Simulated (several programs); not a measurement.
**Many methods on one cell: Li₂Se (antifluorite)**

Measured values to be reproduced:
- volume: 18.02 Å³ an atom (from the lattice constants; cubic lattice constant; a printed reference work on crystal structures of fluorite and antifluorite compounds)

Li₂Se built on the antifluorite prototype, relaxed with r2SCAN in the unnamed code, was computed with several methods. The symmetry is Fm-3m (No. 225, cubic); a = 5.987 Å in the conventional setting, 17.88 Å³ an atom. Around Se lie 8 Li at 2.59 Å; around Li lie 4 Se at 2.59 Å. Calculated for a static, non-magnetic cell.

```cif
data_structure
_symmetry_space_group_name_H-M 'Fm-3m'
_symmetry_Int_Tables_number 225
_cell_length_a 5.9870
_cell_length_b 5.9870
_cell_length_c 5.9870
_cell_angle_alpha 90.000
_cell_angle_beta 90.000
_cell_angle_gamma 90.000
_cell_volume 214.60
loop_
_atom_site_label
_atom_site_type_symbol
_atom_site_symmetry_multiplicity
_atom_site_Wyckoff_symbol
_atom_site_fract_x
_atom_site_fract_y
_atom_site_fract_z
_atom_site_occupancy
Se1 Se 4 a 0.00000 0.00000 0.00000 1
Li1 Li 8 c 0.25000 0.75000 0.75000 1
```

Gaps and times are for a single point on this cell; volume and bulk modulus come from each method's own relaxation or energy curve at fixed shape. Times are rough, from shared hosts (Arm Neoverse N1; Arm Neoverse V2; NVIDIA H100 80GB HBM3). Each method has its own mesh and cell size. A dagger marks a closed or tiny gap in a crystal that DFT finds insulating: a failure of the method or a wrong SCF state. A star marks a curve whose lowest point is an end point. PM6 (MOPAC), PM7 (MOPAC), GFN1-xTB (tblite), GFN2-xTB (tblite) treat a cluster of cells at its zone centre, which samples few k points: where these miss a band edge, the gap comes out too large for that reason alone. Gaps from k meshes are read at a limited set of points (mesh, symmetry points, PBE's band edges), so each method's own least gap may be somewhat smaller. xTB and the PM methods were fitted mostly to molecules, and can miss a solid's gap by electronvolts. Minimal bases can be far off for gaps. PBE/DZVP lies far from plane-wave PBE here, an effect of basis or sampling. Times of the plane-wave ladder aren't listed, since it ran on unlike processors and cards. GLLB-SC's gap includes the derivative discontinuity. G0W0 is at finite bands, cutoff and mesh. d marks a direct gap, i an indirect one (no mark: not told apart), a dash a value that wasn't computed or didn't pass its checks.

```tsv
method	kind	gap (eV)	own volume (Å³/atom)	bulk modulus (GPa)	atoms computed	processor time
light PBE (260 eV and a coarse mesh)	light plane-wave	2.98 i	–	–	3	0.66 s
PBE	semilocal	2.97 i	18.06	34	3	–
PM6 (MOPAC)	semi-empirical	4.27	–	–	cluster	–
PBE/single zeta (GPAW)	small basis	2.81 d	–	–	3	–
PM7 (MOPAC)	semi-empirical	2.18	–	–	cluster	–
r2SCAN	semilocal	3.48 i	17.88	35	3	–
GFN1-xTB (tblite)	tight binding	0.03†	18.24	36	cluster	–
GLLB-SC (GPAW)	model potential	5.30	–	–	3	–
GFN2-xTB (tblite)	tight binding	2.88	–	–	cluster	–
PBE/SZV (CP2K)	small basis	2.78 d	19.87*	31*	3	–
G0W0@r2SCAN (180 eV screening cutoff)	many-body	4.76	–	–	3	–
G0W0@PBE (260 eV screening cutoff)	many-body	4.56	–	–	3	–
PBE+SOC	semilocal	2.85 i	–	–	3	–
G0W0@HSE06 (180 eV screening cutoff)	many-body	4.91	–	–	3	–
PBE/DZVP (CP2K)	small basis	3.41 d	18.28	34	3	–
G0W0@PBE0 (180 eV screening cutoff)	many-body	5.11	–	–	3	–
PBE0	hybrid	4.48 i	–	–	3	–
HSE06	hybrid	3.82 i	–	–	3	–
```

Against HSE06 (3.82 eV) and with closed or daggered gaps left aside, the nearest gap at the points sampled is that of r2SCAN (-0.34 eV) and the farthest that of PM7 (MOPAC) (-1.64 eV). HSE06 is only a yardstick of convenience, and nearness to it can be luck.

Volumes against r2SCAN's: PBE +1.0 %, GFN1-xTB (tblite) +2.0 %, PBE/DZVP (CP2K) +2.2 %.

Comparison with experiment:
- Volume, measured 18.02 Å³ an atom: PBE +0.2 %, r2SCAN -0.7 %, GFN1-xTB (tblite) +1.2 %, PBE/DZVP (CP2K) +1.4 %.
The calculations are for a static lattice; samples hold vibrations, temperature and, in optical gaps, excitons. A measured value is shown where most reports agree with it, and only for the quantities listed.

Only the rows marked +SOC include spin-orbit coupling.
